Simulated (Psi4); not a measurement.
# CAM-B3LYP/cc-pVTZ run of LiCl (SMILES [Li][Cl]), part 2 of 2

Psi4 1.11. Earlier steps stand in the parts before.

## Step 3: The triplet at the same level

input.dat reads:

```
memory 2.2 GB

molecule m {
  0 3
  Li
  Cl 1 r2

  r2 = 2.013796
  symmetry c1
}

set basis cc-pVTZ
set reference uks
set puream true
set e_convergence 1e-09
set d_convergence 1e-08
set scf_type pk
set dft_radial_points 99
set dft_spherical_points 590
set maxiter 100

E, wfn = gradient("cam-b3lyp", return_wfn=True)
oeprop(wfn, "MULLIKEN_CHARGES", "LOWDIN_CHARGES", "DIPOLE")
```

The run is started by

```sh
$ psi4 -i input.dat -o output.dat -n 1
```

output.dat:

```text
Psi4 1.11 release

gradient() will perform analytic gradient computation.

   => Loading Basis Set <=

    Name: CC-PVTZ
    Role: ORBITAL
    Keyword: BASIS

         ---------------------------------------------------------
                                   SCF
                              UKS Reference
                        1 Threads,   2098 MiB Core
         ---------------------------------------------------------

  ==> Geometry <==

    Molecular point group: c1
    Full point group: C_inf_v

    Geometry (in Angstrom), charge = 0, multiplicity = 3:

       Center              X                  Y                   Z               Mass
    ------------   -----------------  -----------------  -----------------  -----------------
         LI           0.000000000000     0.000000000000    -1.677274669149     7.016003436600
         CL           0.000000000000     0.000000000000     0.336521330851    34.968852682000

  Running in c1 symmetry.

  Rotational constants: A = ************  B =      0.71136  C =      0.71136 [cm^-1]
  Rotational constants: A = ************  B =  21325.91845  C =  21325.91845 [MHz]
  Nuclear repulsion =   13.401574809052159

  Charge       = 0
  Multiplicity = 3
  Electrons    = 20
  Nalpha       = 11
  Nbeta        = 9

  ==> Algorithm <==

  SCF Algorithm Type is PK.
  DIIS enabled.
  MOM disabled.
  Fractional occupation disabled.
  Guess Type is SAD.
  Energy threshold   = 1.00e-09
  Density threshold  = 1.00e-08
  Integral threshold = 1.00e-12

  ==> Primary Basis <==

  Basis Set: CC-PVTZ
    Blend: CC-PVTZ
    Number of shells: 22
    Number of basis functions: 64
    Number of Cartesian functions: 74
    Spherical Harmonics?: true
    Max angular momentum: 3

  ==> DFT Potential <==

   => LibXC <=

    Version 7.1.2

   => Composite Functional: CAM-B3LYP <=

    CAM-B3LYP Hyb-GGA Exchange-Correlation Functional

    Deriv               =              1
    GGA                 =           TRUE
    Meta                =          FALSE

    Exchange Hybrid     =           TRUE
    MP2 Hybrid          =          FALSE

   => Exchange Functionals <=

    0.3500         Becke 88 [omega = 0.3300]
    0.4600   Short-range recipe for B88 functional - erf [omega = 0.3300]

   => Exact (HF) Exchange <=

    0.4600            HF,LR [omega = 0.3300]
    0.1900               HF

   => Correlation Functionals <=

    0.1900   Vosko, Wilk & Nusair (VWN5)
    0.8100   Lee, Yang & Parr

   => LibXC Density Thresholds  <==

    XC_HYB_GGA_XC_CAM_B3LYP:  1.00E-14

   => Molecular Quadrature <=

    Radial Scheme          =       TREUTLER
    Pruning Scheme         =           NONE
    Nuclear Scheme         =       TREUTLER

    Blocking Scheme        =         OCTREE
    BS radius alpha        =              1
    Pruning alpha          =              1
    Radial Points          =             99
    Spherical Points       =            590
    Total Points           =         113761
    Total Blocks           =           1002
    Max Points             =            255
    Max Functions          =             64
    Weights Tolerance      =       1.00E-15

  ==> Integral Setup <==

  Using in-core PK algorithm.
   Calculation information:
      Number of atoms:                   2
      Number of AO shells:              22
      Number of primitives:             94
      Number of atomic orbitals:        74
      Number of basis functions:        64

      Integral cutoff                 1.00e-12
      Number of threads:                 1

  Performing in-core PK
  Using 6492720 doubles for integral storage.
  We computed 32131 shell quartets total.
  Whereas there are 32131 unique shell quartets.

  Computing range-separated integrals for PK
  We computed 32131 wK shell quartets total.
  Whereas there are 32131 wK unique shell quartets.

  ==> DiskJK: Disk-Based J/K Matrices <==

    J tasked:                  Yes
    K tasked:                  Yes
    wK tasked:                 Yes
    Omega:               3.300E-01
    Memory [MiB]:             1378
    Schwarz Cutoff:          1E-12

  Cached 100.0% of DFT collocation blocks in 0.190 [GiB].

  Minimum eigenvalue in the overlap matrix is 1.1395909223E-03.
  Reciprocal condition number of the overlap matrix is 2.7762131511E-04.
    Using symmetric orthogonalization.

  ==> Pre-Iterations <==

  SCF Guess: Superposition of Atomic Densities via on-the-fly atomic UHF (no occupation information).

   -------------------------
    Irrep   Nso     Nmo
   -------------------------
     A         64      64
   -------------------------
    Total      64      64
   -------------------------

  ==> Iterations <==

                        Total Energy        Delta E     RMS |[F,P]|

   @UKS iter SAD:  -467.40689821297815   -4.67407e+02   0.00000e+00
   @UKS iter   1:  -467.61604433069516   -2.09146e-01   2.45660e-03 ADIIS/DIIS
   @UKS iter   2:  -467.62467192434980   -8.62759e-03   9.58846e-04 ADIIS/DIIS
   @UKS iter   3:  -467.62617316466105   -1.50124e-03   1.45133e-04 ADIIS/DIIS
   @UKS iter   4:  -467.62624937502545   -7.62104e-05   2.38856e-05 DIIS
   @UKS iter   5:  -467.62625468413415   -5.30911e-06   5.63997e-06 DIIS
   @UKS iter   6:  -467.62625509423953   -4.10105e-07   2.52803e-06 DIIS
   @UKS iter   7:  -467.62625520078979   -1.06550e-07   6.20839e-07 DIIS
   @UKS iter   8:  -467.62625521351396   -1.27242e-08   1.50254e-07 DIIS
   @UKS iter   9:  -467.62625521417050   -6.56541e-10   3.17097e-08 DIIS
   @UKS iter  10:  -467.62625521419676   -2.62617e-11   4.17192e-09 DIIS
  Energy and wave function converged.

  ==> Post-Iterations <==

   Electrons on quadrature grid:
      Nalpha   =   10.9999997156 ; deviation = -2.844e-07
      Nbeta    =    8.9999997658 ; deviation = -2.342e-07
      Ntotal   =   19.9999994814 ; deviation = -5.186e-07

   @Spin Contamination Metric:   3.120821155E-03
   @S^2 Expected:                2.000000000E+00
   @S^2 Observed:                2.003120821E+00
   @S   Expected:                1.000000000E+00
   @S   Observed:                1.000000000E+00

    Orbital Energies [Eh]
    ---------------------

    Alpha Occupied:

       1A   -101.754466     2A     -9.658774     3A     -7.433772
       4A     -7.411305     5A     -7.410662     6A     -2.087337
       7A     -1.009025     8A     -0.549052     9A     -0.514393
      10A     -0.493384    11A     -0.145125

    Alpha Virtual:

      12A      0.002928    13A      0.007332    14A      0.012492
      15A      0.071893    16A      0.076613    17A      0.088749
      18A      0.143813    19A      0.148567    20A      0.148852
      21A      0.180654    22A      0.187354    23A      0.196315
      24A      0.278519    25A      0.294449    26A      0.312525
      27A      0.346529    28A      0.348435    29A      0.378687
      30A      0.388897    31A      0.397794    32A      0.467158
      33A      0.467159    34A      0.489618    35A      0.507178
      36A      0.557901    37A      0.578735    38A      0.579952
      39A      0.591851    40A      0.597624    41A      0.611238
      42A      0.634713    43A      0.635374    44A      0.838055
      45A      0.851208    46A      0.858320    47A      1.087876
      48A      1.892823    49A      1.896974    50A      1.952049
      51A      1.971406    52A      2.006047    53A      2.019409
      54A      2.026894    55A      2.030076    56A      2.082581
      57A      2.090491    58A      2.219624    59A      2.236051
      60A      2.258549    61A      2.273671    62A      2.445175
      63A      2.851468    64A      4.983276

    Beta Occupied:

       1A   -101.747465     2A     -9.651624     3A     -7.411167
       4A     -7.406866     5A     -7.406431     6A     -2.081105
       7A     -0.950311     8A     -0.497738     9A     -0.477375

    Beta Virtual:

      10A     -0.257367    11A     -0.019424    12A      0.013273
      13A      0.013656    14A      0.017546    15A      0.081481
      16A      0.081944    17A      0.105428    18A      0.149516
      19A      0.150019    20A      0.153918    21A      0.188475
      22A      0.189209    23A      0.199649    24A      0.292814
      25A      0.312500    26A      0.313465    27A      0.372818
      28A      0.373704    29A      0.389397    30A      0.389683
      31A      0.402001    32A      0.466012    33A      0.466108
      34A      0.511860    35A      0.512191    36A      0.569945
      37A      0.600771    38A      0.601864    39A      0.604869
      40A      0.605622    41A      0.618037    42A      0.639948
      43A      0.640558    44A      0.862112    45A      0.862687
      46A      0.862724    47A      1.101777    48A      1.933899
      49A      1.935284    50A      1.960244    51A      2.015136
      52A      2.017547    53A      2.046582    54A      2.076256
      55A      2.076722    56A      2.115576    57A      2.117196
      58A      2.260292    59A      2.263987    60A      2.279444
      61A      2.281066    62A      2.453535    63A      2.859392
      64A      5.000439

    Final Occupation by Irrep:
              A
    DOCC [     9 ]
    SOCC [     2 ]
    NA   [    11 ]
    NB   [     9 ]

  @UKS Final Energy:  -467.62625521419676

   => Energetics <=

    Nuclear Repulsion Energy =             13.4015748090521587
    One-Electron Energy =                -670.1343490266042409
    Two-Electron Energy =                 211.9965728256093485
    DFT Exchange-Correlation Energy =     -22.8900538222539893
    Empirical Dispersion Energy =           0.0000000000000000
    VV10 Nonlocal Energy =                  0.0000000000000000
    Total Energy =                       -467.6262552141967603

  UHF NO Occupations:
  HONO-2 :    9  A 1.9987239
  HONO-1 :   10  A 1.0000000
  HONO-0 :   11  A 1.0000000
  LUNO+0 :   12  A 0.0012761
  LUNO+1 :   13  A 0.0001470
  LUNO+2 :   14  A 0.0001363
  LUNO+3 :   15  A 0.0000015

Computation Completed

Properties will be evaluated at   0.000000,   0.000000,   0.000000 [a0]

Properties computed using the SCF density matrix

 Multipole Moments:

 ------------------------------------------------------------------------------------
     Multipole            Electronic (a.u.)      Nuclear  (a.u.)        Total (a.u.)
 ------------------------------------------------------------------------------------

 L = 1.  Multiply by 2.5417464519 to convert [e a0] to [Debye]
 Dipole X            :          0.0000000            0.0000000            0.0000000
 Dipole Y            :         -0.0000000            0.0000000           -0.0000000
 Dipole Z            :          0.2157646            1.3020943            1.5178589
 Magnitude           :                                                    1.5178589

 ------------------------------------------------------------------------------------

	total time  =         31 seconds =       0.52 minutes

         ------------------------------------------------------------
                                   SCF GRAD
         ------------------------------------------------------------

  ==> Geometry <==

    Molecular point group: c1
    Full point group: C_inf_v

    Geometry (in Angstrom), charge = 0, multiplicity = 3:

       Center              X                  Y                   Z               Mass
    ------------   -----------------  -----------------  -----------------  -----------------
         LI           0.000000000000     0.000000000000    -1.677274669149     7.016003436600
         CL           0.000000000000     0.000000000000     0.336521330851    34.968852682000

  Nuclear repulsion =   13.401574809052159

  ==> Basis Set <==

  Basis Set: CC-PVTZ
    Blend: CC-PVTZ
    Number of shells: 22
    Number of basis functions: 64
    Number of Cartesian functions: 74
    Spherical Harmonics?: true
    Max angular momentum: 3

  ==> DirectJKGrad: Integral-Direct SCF Gradients <==

    Gradient:                    1
    J tasked:                  Yes
    K tasked:                  Yes
    wK tasked:                 Yes
    Omega:               3.300E-01
    Integrals threads:           1
    Schwarz Cutoff:          1E-12

  ==> DFT Potential <==

   => LibXC <=

    Version 7.1.2

   => Composite Functional: CAM-B3LYP <=

    CAM-B3LYP Hyb-GGA Exchange-Correlation Functional

    Deriv               =              1
    GGA                 =           TRUE
    Meta                =          FALSE

    Exchange Hybrid     =           TRUE
    MP2 Hybrid          =          FALSE

   => Exchange Functionals <=

    0.3500         Becke 88 [omega = 0.3300]
    0.4600   Short-range recipe for B88 functional - erf [omega = 0.3300]

   => Exact (HF) Exchange <=

    0.4600            HF,LR [omega = 0.3300]
    0.1900               HF

   => Correlation Functionals <=

    0.1900   Vosko, Wilk & Nusair (VWN5)
    0.8100   Lee, Yang & Parr

   => LibXC Density Thresholds  <==

    XC_HYB_GGA_XC_CAM_B3LYP:  1.00E-14

   => Molecular Quadrature <=

    Radial Scheme          =       TREUTLER
    Pruning Scheme         =           NONE
    Nuclear Scheme         =       TREUTLER

    Blocking Scheme        =         OCTREE
    BS radius alpha        =              1
    Pruning alpha          =              1
    Radial Points          =             99
    Spherical Points       =            590
    Total Points           =         113761
    Total Blocks           =           1002
    Max Points             =            255
    Max Functions          =             64
    Weights Tolerance      =       1.00E-15

  -Total Gradient:
     Atom            X                  Y                   Z
    ------   -----------------  -----------------  -----------------
       1        0.000000000000     0.000000000000     0.040414296138
       2        0.000000000000    -0.000000000000    -0.040413981510

	total time  =         38 seconds =       0.63 minutes

Properties will be evaluated at   0.000000,   0.000000,   0.000000 [a0]
OEProp: No title given, name of density matrix used for the following properties is 'SCF alpha density'

 Multipole Moments:

 ------------------------------------------------------------------------------------
     Multipole            Electronic (a.u.)      Nuclear  (a.u.)        Total (a.u.)
 ------------------------------------------------------------------------------------

 L = 1.  Multiply by 2.5417464519 to convert [e a0] to [Debye]
 Dipole X            :          0.0000000            0.0000000            0.0000000
 Dipole Y            :         -0.0000000            0.0000000           -0.0000000
 Dipole Z            :          0.2157646            1.3020943            1.5178589
 Magnitude           :                                                    1.5178589

 ------------------------------------------------------------------------------------
  Mulliken Charges: (a.u.)
   Center  Symbol    Alpha    Beta     Spin     Total
       1    LI     2.14048  1.13628  1.00420 -0.27676
       2    CL     8.85952  7.86372  0.99580  0.27676

   Total alpha = 11.00000, Total beta =  9.00000, Total charge = -0.00000

  Lowdin Charges: (a.u.)
   Center  Symbol    Alpha    Beta     Spin     Total
       1    LI     2.52676  1.43405  1.09271 -0.96081
       2    CL     8.47324  7.56595  0.90729  0.96081

  Total alpha = 11.00000, Total beta =  9.00000, Total charge = -0.00000

    Psi4 run time: 0:01:09.63
```

Run time: 73 s. Hardware: 1 thread of Intel Xeon at 2.50GHz (Skylake/Cascade Lake), shared host; peak memory 0.67 GiB.

## Step 4: Summary of results

What follows sums up all 2 parts.

At CAM-B3LYP/cc-pVTZ:

```
                                        quantity          value
                           singlet: total energy  -467.82011 Eh
                          singlet: dipole moment         6.85 D
                            singlet: HOMO energy       -8.55 eV
                            singlet: LUMO energy       -0.98 eV
                          singlet: HOMO–LUMO gap        7.57 eV
               singlet: largest force on an atom     0.010 eV/Å
                           triplet: total energy  -467.62626 Eh
                          triplet: dipole moment         3.86 D
     triplet: HOMO energy (highest over α and β)       -3.95 eV
                                   triplet: ⟨S²⟩          2.003
               triplet: largest force on an atom     2.078 eV/Å
vertical energy of the triplet above the singlet       5.275 eV
```

What this shows: At this shape the triplet lies 5.28 eV (509 kJ/mol) above the singlet.
